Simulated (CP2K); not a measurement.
**A workflow on InCl (SMILES [Cl][In])**

Aim: energy and gradient (SVWN5/ccGRB-D), then energy and forces (SVWN5/ccGRB-T), then energy and gradient (SVWN5/ccGRB-Q) of InCl. 

Program for the calculation: CP2K 2026.2.

**Experimental background.**

These values, all taken from reference works, describe free InCl in the gas phase, not solid indium(I) chloride. In the ¹Σ ground state the bond length is 2.4012 Å [4]. Microwave spectroscopy gives Bₑ = 0.1090580 cm⁻¹ for ¹¹⁵In³⁵Cl in the X ¹Σ⁺ state [3], which corresponds to the same bond length. The harmonic wavenumber ωₑ of that state, from electronic band spectra, is 317.4 cm⁻¹ [3], to be compared with a computed harmonic value. In the excited A ³Π₀⁺ state the bond is shorter and stiffer: band spectra give rₑ = 2.333 Å, Bₑ = 0.1155 cm⁻¹ and ωₑ = 340.3 cm⁻¹ [3].

The dissociation energy D₀ of ¹¹⁵In³⁵Cl is given as 428 kJ/mol [1] and, from thermochemical data with spectroscopic evidence, as 4.44 eV [3], which is the same energy in other units. Another compilation gives 435 kJ/mol for the bond strength [2]. The difference of 7 kJ/mol is smaller than the effect of spin-orbit coupling, which lowers the separated atoms, chiefly indium, more than the molecule. A calculation that omits it overestimates the dissociation energy by roughly 20 kJ/mol (0.2 eV), before any other error.

The first ionisation energy is listed as 9.51 eV, a value that its source marks as less certain [6], while photoelectron spectroscopy gives a vertical value of 9.75 eV [3]. The latter is the one to set beside an energy difference computed at the geometry of the neutral molecule. In the ultraviolet, molecular absorption spectrometry uses a wavelength of 267.2 nm [5].

Microwave spectroscopy gives nuclear quadrupole coupling constants e²Qq of −657 MHz at indium and −13.7 MHz at chlorine [7]. A second compilation lists 657.48 MHz for ¹¹⁵In [8], which matches the microwave result in magnitude but not in sign, and is best read as a magnitude. The chlorine coupling is far weaker than in a free chlorine atom, as expected for a strongly ionic bond.

Sources

[1] a printed reference work, on Group 13 diatomic hydrides and halides
[2] a printed reference work, on melting points, boiling points and bond dissociation energies
[3] a printed reference work, on spectroscopic constants of diatomic indium halides
[4] a printed reference work, on bond properties of heteronuclear diatomic molecules
[5] a printed reference work, on molecular absorption spectrometry of diatomic metal halides
[6] a printed reference work, on gas-phase ionization energies and ion thermochemistry of chlorine compounds
[7] a printed reference work, on nuclear quadrupole coupling in group III compounds
[8] a printed reference work, on nuclear quadrupole resonance data for metal compounds

The runs below aren't set against these values.

### 1 Starting point

The species is InCl (2 atoms), meant as a singlet with charge 0. As SMILES, `[Cl][In]`. The shape is that of a PBE0-D4/def2-TZVP optimisation.

Bond lengths: Cl1–In2 2.414 Å.

### 2 Energy and gradient at SVWN5/ccGRB-D (core potential) (run 1)

calc.inp reads:

```
&GLOBAL
  PROJECT_NAME calc
  RUN_TYPE ENERGY_FORCE
  PRINT_LEVEL MEDIUM
&END GLOBAL

&FORCE_EVAL
  METHOD QUICKSTEP
  &DFT
    BASIS_SET_FILE_NAME BASIS_ccGRB_UZH
    POTENTIAL_FILE_NAME GTH_POTENTIALS
    CHARGE 0
    MULTIPLICITY 1
    &QS
      METHOD GPW
      EPS_DEFAULT 1.0E-10
    &END QS
    &MGRID
      CUTOFF 400
      REL_CUTOFF 50
      NGRIDS 4
    &END MGRID
    &POISSON
      PERIODIC NONE
      POISSON_SOLVER MULTIPOLE
    &END POISSON
    &SCF
      SCF_GUESS ATOMIC
      EPS_SCF 1.0E-06
      MAX_SCF 80
      ADDED_MOS 10
      &DIAGONALIZATION
        ALGORITHM STANDARD
      &END DIAGONALIZATION
      &MIXING
        METHOD BROYDEN_MIXING
        ALPHA 0.4
        NBUFFER 4
      &END MIXING
    &END SCF
    &XC
      &XC_FUNCTIONAL
        &LDA_X
        &END LDA_X
        &LDA_C_VWN
        &END LDA_C_VWN
      &END XC_FUNCTIONAL
    &END XC
    &PRINT
      &MOMENTS
        PERIODIC F
        REFERENCE COM
        MAX_MOMENT 1
      &END MOMENTS
      &MO ON
        ENERGIES T
        OCCUPATION_NUMBERS T
        NDIGITS 6
        &EACH
          QS_SCF 0
        &END EACH
        ADD_LAST NUMERIC
      &END MO
      &HIRSHFELD OFF
      &END HIRSHFELD
    &END PRINT
  &END DFT
  &SUBSYS
    &CELL
      ABC [angstrom] 8.2 8.2 10.6
      PERIODIC NONE
    &END CELL
    &COORD
      Cl     4.100000     4.100000     4.093240
      In     4.100000     4.100000     6.506760
    &END COORD
    &KIND Cl
      BASIS_SET ccGRB-D-q7
      POTENTIAL GTH-PADE-q7
    &END KIND
    &KIND In
      BASIS_SET ccGRB-D-q13
      POTENTIAL GTH-PADE-q13
    &END KIND
  &END SUBSYS
  &PRINT
    &FORCES ON
    &END FORCES
  &END PRINT
&END FORCE_EVAL
```

Run with:

```bash
$ OMP_NUM_THREADS=2 cp2k.psmp calc.inp > calc.out
```

Standard output:

```text
CP2K| version string:                                       CP2K version 2026.2
[...]
 GLOBAL| Method name                                                        CP2K
[...]
 GLOBAL| Run type                                                   ENERGY_FORCE
[...]
 DFT| Spin restricted Kohn-Sham (RKS) calculation                            RKS
 DFT| Multiplicity                                                             1
[...]
 DFT| Charge                                                                   0
[...]
 FUNCTIONAL| LDA_X:
[...]
 FUNCTIONAL| LDA_C_VWN:
[...]
 QS| Method:                                                                 GPW
[...]
 QS| Density cutoff [a.u.]:                                                200.0
[...]
 QS| Relative density cutoff [a.u.]:                                        25.0
[...]
                             - Atoms:                                          2
[...]
                             - Spherical basis functions:                     31
[...]
 Number of electrons:                                                         20
[...]
     1 NoMix/Diag. 0.40E+00    0.2     0.37238081       -71.2621112542 -7.13E+01
[...]
    19 Broy./Diag. 0.40E+00    0.3     0.00000046       -71.3413492191 -2.14E-06
  *** SCF run converged in    19 steps ***
[...]
  Overlap energy of the core charge distribution:               0.00000000019947
  Self energy of the core charge distribution:               -123.66474857054595
  Core Hamiltonian energy:                                     36.03194294762879
  Hartree energy:                                              26.42970506849091
  Exchange-correlation energy:                                -10.13824866491213
  Total energy:                                               -71.34134921913891
[...]
                     Mulliken Population Analysis
 #  Atom  Element  Kind  Atomic population                           Net charge
       1     Cl       1          7.372848                             -0.372848
       2     In       2         12.627152                              0.372848
 # Total charge                             20.000000                 -0.000000
[...]
 ENERGY| Total FORCE_EVAL ( QS ) energy [hartree]            -71.341350479066776
 FORCES| Atomic forces [hartree/bohr]
 FORCES|   Atom     x               y               z               |f|
 FORCES|      1  2.69271075E-11  2.69268015E-11 -8.54708077E-03   8.54708077E-03
 FORCES|      2  1.56607980E-09  1.56607982E-09  8.54153541E-03   8.54153541E-03
 FORCES| Sum     1.59300691E-09  1.59300662E-09 -5.54536243E-06
 FORCES| Total atomic force                                       5.54536289E-06
[...]
```

Run time: 6 s. Hardware: 2 threads of Arm Neoverse V2, shared host; peak memory 0.82 GiB.

### 3 Energy and forces at SVWN5/ccGRB-T (core potential) (run 2)

gas.inp reads:

```
&GLOBAL
 PROJECT gas
 RUN_TYPE ENERGY_FORCE
 PRINT_LEVEL MEDIUM
&END GLOBAL

&FORCE_EVAL
 METHOD QS
 &DFT
  BASIS_SET_FILE_NAME BASIS_ccGRB_UZH
  POTENTIAL_FILE_NAME GTH_POTENTIALS
  CHARGE 0
  MULTIPLICITY 1
  ! Quickstep
  &QS
   METHOD GPW
   EPS_DEFAULT 1.0E-10
  &END QS
  &MGRID
   CUTOFF 400
   REL_CUTOFF 50
   NGRIDS 4
  &END MGRID
  &POISSON
   PERIODIC NONE
   POISSON_SOLVER MULTIPOLE
  &END POISSON
  &SCF
   SCF_GUESS ATOMIC
   EPS_SCF 1.0E-06
   MAX_SCF 80
   ADDED_MOS 10
   &DIAGONALIZATION
    ALGORITHM STANDARD
   &END DIAGONALIZATION
   &MIXING
    METHOD BROYDEN_MIXING
    ALPHA 0.4
    NBUFFER 4
   &END MIXING
  &END SCF
  &XC
   &XC_FUNCTIONAL
    &LDA_X
    &END LDA_X
    &LDA_C_VWN
    &END LDA_C_VWN
   &END XC_FUNCTIONAL
  &END XC
  &PRINT
   &MOMENTS
    PERIODIC F
    REFERENCE COM
    MAX_MOMENT 1
   &END MOMENTS
   &MO ON
    ENERGIES T
    OCCUPATION_NUMBERS T
    NDIGITS 6
    &EACH
     QS_SCF 0
    &END EACH
    ADD_LAST NUMERIC
   &END MO
   &HIRSHFELD OFF
   &END HIRSHFELD
  &END PRINT
 &END DFT
 ! atoms, cell and kinds
 &SUBSYS
  ! vacuum box
  &CELL
   ABC [angstrom] 8.2 8.2 10.6
   PERIODIC NONE
  &END CELL
  &COORD
   Cl     4.100000     4.100000     4.093240
   In     4.100000     4.100000     6.506760
  &END COORD
  &KIND Cl
   BASIS_SET ccGRB-T-q7
   POTENTIAL GTH-PADE-q7
  &END KIND
  &KIND In
   BASIS_SET ccGRB-T-q13
   POTENTIAL GTH-PADE-q13
  &END KIND
 &END SUBSYS
 ! extra output
 &PRINT
  &FORCES ON
  &END FORCES
 &END PRINT
&END FORCE_EVAL
```

Run with:

```bash
$ OMP_NUM_THREADS=2 cp2k.psmp -i gas.inp > gas.out 2>&1
```

Standard output:

```text
CP2K| version string:                                       CP2K version 2026.2
[...]
 GLOBAL| Method name                                                        CP2K
[...]
 GLOBAL| Run type                                                   ENERGY_FORCE
[...]
 DFT| Spin restricted Kohn-Sham (RKS) calculation                            RKS
 DFT| Multiplicity                                                             1
[...]
 DFT| Charge                                                                   0
[...]
 FUNCTIONAL| LDA_X:
[...]
 FUNCTIONAL| LDA_C_VWN:
[...]
 QS| Method:                                                                 GPW
[...]
 QS| Density cutoff [a.u.]:                                                200.0
[...]
 QS| Relative density cutoff [a.u.]:                                        25.0
[...]
                             - Atoms:                                          2
[...]
                             - Spherical basis functions:                     63
[...]
 Number of electrons:                                                         20
[...]
     1 NoMix/Diag. 0.40E+00    0.2     0.39005063       -71.2735735482 -7.13E+01
[...]
    18 Broy./Diag. 0.40E+00    0.3     0.00000049       -71.3590384745  1.14E-06
  *** SCF run converged in    18 steps ***
[...]
  Overlap energy of the core charge distribution:               0.00000000019947
  Self energy of the core charge distribution:               -123.66474857054595
  Core Hamiltonian energy:                                     35.84281746606321
  Hartree energy:                                              26.57511906456982
  Exchange-correlation energy:                                -10.11222643480348
  Total energy:                                               -71.35903847451695
[...]
                     Mulliken Population Analysis
 #  Atom  Element  Kind  Atomic population                           Net charge
       1     Cl       1          7.392491                             -0.392491
       2     In       2         12.607509                              0.392491
 # Total charge                             20.000000                  0.000000
[...]
 ENERGY| Total FORCE_EVAL ( QS ) energy [hartree]            -71.359042374184583
 FORCES| Atomic forces [hartree/bohr]
 FORCES|   Atom     x               y               z               |f|
 FORCES|      1  7.96769617E-12  7.97026271E-12 -1.42394718E-03   1.42394718E-03
 FORCES|      2  2.42682270E-09  2.42682456E-09  1.41876779E-03   1.41876779E-03
 FORCES| Sum     2.43479039E-09  2.43479482E-09 -5.17939162E-06
 FORCES| Total atomic force                                       5.17939276E-06
[...]
```

It took 5.7 s on 2 threads of Arm Neoverse V2, shared host; peak memory 0.82 GiB.

### 4 Energy and gradient at SVWN5/ccGRB-Q (core potential) (run 3)

molecule.inp reads:

```
&FORCE_EVAL
  METHOD QS
  &DFT
    BASIS_SET_FILE_NAME BASIS_ccGRB_UZH
    POTENTIAL_FILE_NAME GTH_POTENTIALS
    CHARGE 0
    MULTIPLICITY 1
    &QS
      METHOD GPW
      EPS_DEFAULT 1.0E-10
    &END QS
    &MGRID
      CUTOFF 400
      REL_CUTOFF 50
      NGRIDS 4
    &END MGRID
    &POISSON
      PERIODIC NONE
      POISSON_SOLVER MULTIPOLE
    &END POISSON
    &SCF
      SCF_GUESS ATOMIC
      EPS_SCF 1.0E-06
      MAX_SCF 80
      ADDED_MOS 10
      &DIAGONALIZATION
        ALGORITHM STANDARD
      &END DIAGONALIZATION
      &MIXING
        METHOD BROYDEN_MIXING
        ALPHA 0.4
        NBUFFER 4
      &END MIXING
    &END SCF
    &XC
      &XC_FUNCTIONAL
        &LDA_X
        &END LDA_X
        &LDA_C_VWN
        &END LDA_C_VWN
      &END XC_FUNCTIONAL
    &END XC
    &PRINT
      &MOMENTS
        PERIODIC F
        REFERENCE COM
        MAX_MOMENT 1
      &END MOMENTS
      &MO ON
        ENERGIES T
        OCCUPATION_NUMBERS T
        NDIGITS 6
        &EACH
          QS_SCF 0
        &END EACH
        ADD_LAST NUMERIC
      &END MO
      &HIRSHFELD OFF
      &END HIRSHFELD
    &END PRINT
  &END DFT
  &SUBSYS
    &CELL
      ABC [angstrom] 8.2 8.2 10.6
      PERIODIC NONE
    &END CELL
    &COORD
      Cl     4.100000     4.100000     4.093240
      In     4.100000     4.100000     6.506760
    &END COORD
    &KIND Cl
      BASIS_SET ccGRB-Q-q7
      POTENTIAL GTH-PADE-q7
    &END KIND
    &KIND In
      BASIS_SET ccGRB-Q-q13
      POTENTIAL GTH-PADE-q13
    &END KIND
  &END SUBSYS
  &PRINT
    &FORCES ON
    &END FORCES
  &END PRINT
&END FORCE_EVAL
&GLOBAL
  PROJECT molecule
  RUN_TYPE ENERGY_FORCE
  PRINT_LEVEL MEDIUM
&END GLOBAL
```

Run with:

```bash
$ OMP_NUM_THREADS=2 cp2k.psmp -i molecule.inp > molecule.out 2>&1
```

Standard output:

```text
CP2K| version string:                                       CP2K version 2026.2
[...]
 GLOBAL| Method name                                                        CP2K
[...]
 GLOBAL| Run type                                                   ENERGY_FORCE
[...]
 DFT| Spin restricted Kohn-Sham (RKS) calculation                            RKS
 DFT| Multiplicity                                                             1
[...]
 DFT| Charge                                                                   0
[...]
 FUNCTIONAL| LDA_X:
[...]
 FUNCTIONAL| LDA_C_VWN:
[...]
 QS| Method:                                                                 GPW
[...]
 QS| Density cutoff [a.u.]:                                                200.0
[...]
 QS| Relative density cutoff [a.u.]:                                        25.0
[...]
                             - Atoms:                                          2
[...]
                             - Spherical basis functions:                    113
[...]
 Number of electrons:                                                         20
[...]
     1 NoMix/Diag. 0.40E+00    0.2     0.39915493       -71.2755618735 -7.13E+01
[...]
    19 Broy./Diag. 0.40E+00    0.3     0.00000042       -71.3628985201 -3.49E-06
  *** SCF run converged in    19 steps ***
[...]
  Overlap energy of the core charge distribution:               0.00000000019947
  Self energy of the core charge distribution:               -123.66474857054595
  Core Hamiltonian energy:                                     35.80047909364700
  Hartree energy:                                              26.60526888828203
  Exchange-correlation energy:                                -10.10389793166458
  Total energy:                                               -71.36289852008204
[...]
                     Mulliken Population Analysis
 #  Atom  Element  Kind  Atomic population                           Net charge
       1     Cl       1          7.416520                             -0.416520
       2     In       2         12.583480                              0.416520
 # Total charge                             20.000000                  0.000000
[...]
 ENERGY| Total FORCE_EVAL ( QS ) energy [hartree]            -71.362897294576399
 FORCES| Atomic forces [hartree/bohr]
 FORCES|   Atom     x               y               z               |f|
 FORCES|      1  3.53259888E-12  3.53390282E-12  1.18164072E-03   1.18164072E-03
 FORCES|      2  2.78185828E-09  2.78185885E-09 -1.18682016E-03   1.18682016E-03
 FORCES| Sum     2.78539088E-09  2.78539275E-09 -5.17944632E-06
 FORCES| Total atomic force                                       5.17944782E-06
[...]
```

Run time: 6.6 s. Hardware: 2 threads of Arm Neoverse V2, shared host; peak memory 0.82 GiB.

### 5 Outcome

| quantity | value |
| --- | --- |
| run 1, SVWN5/ccGRB-D: total energy | -71.34135 Eh |
| run 1, SVWN5/ccGRB-D: dipole moment | 3.20 D |
| run 1, SVWN5/ccGRB-D: HOMO energy | -6.33 eV |
| run 1, SVWN5/ccGRB-D: LUMO energy | -2.59 eV |
| run 1, SVWN5/ccGRB-D: HOMO–LUMO gap | 3.74 eV |
| run 1, SVWN5/ccGRB-D: largest force on an atom | 0.440 eV/Å |
| run 2, SVWN5/ccGRB-T: total energy | -71.35904 Eh |
| run 2, SVWN5/ccGRB-T: dipole moment | 3.12 D |
| run 2, SVWN5/ccGRB-T: HOMO energy | -6.34 eV |
| run 2, SVWN5/ccGRB-T: LUMO energy | -2.59 eV |
| run 2, SVWN5/ccGRB-T: HOMO–LUMO gap | 3.74 eV |
| run 2, SVWN5/ccGRB-T: largest force on an atom | 0.073 eV/Å |
| run 3, SVWN5/ccGRB-Q: total energy | -71.36290 Eh |
| run 3, SVWN5/ccGRB-Q: dipole moment | 3.16 D |
| run 3, SVWN5/ccGRB-Q: HOMO energy | -6.37 eV |
| run 3, SVWN5/ccGRB-Q: LUMO energy | -2.61 eV |
| run 3, SVWN5/ccGRB-Q: HOMO–LUMO gap | 3.76 eV |
| run 3, SVWN5/ccGRB-Q: largest force on an atom | 0.061 eV/Å |

What this shows: The largest force (run 1, SVWN5/ccGRB-D) is 0.44 eV/Å: the shape isn't a stationary point for this species at this level.
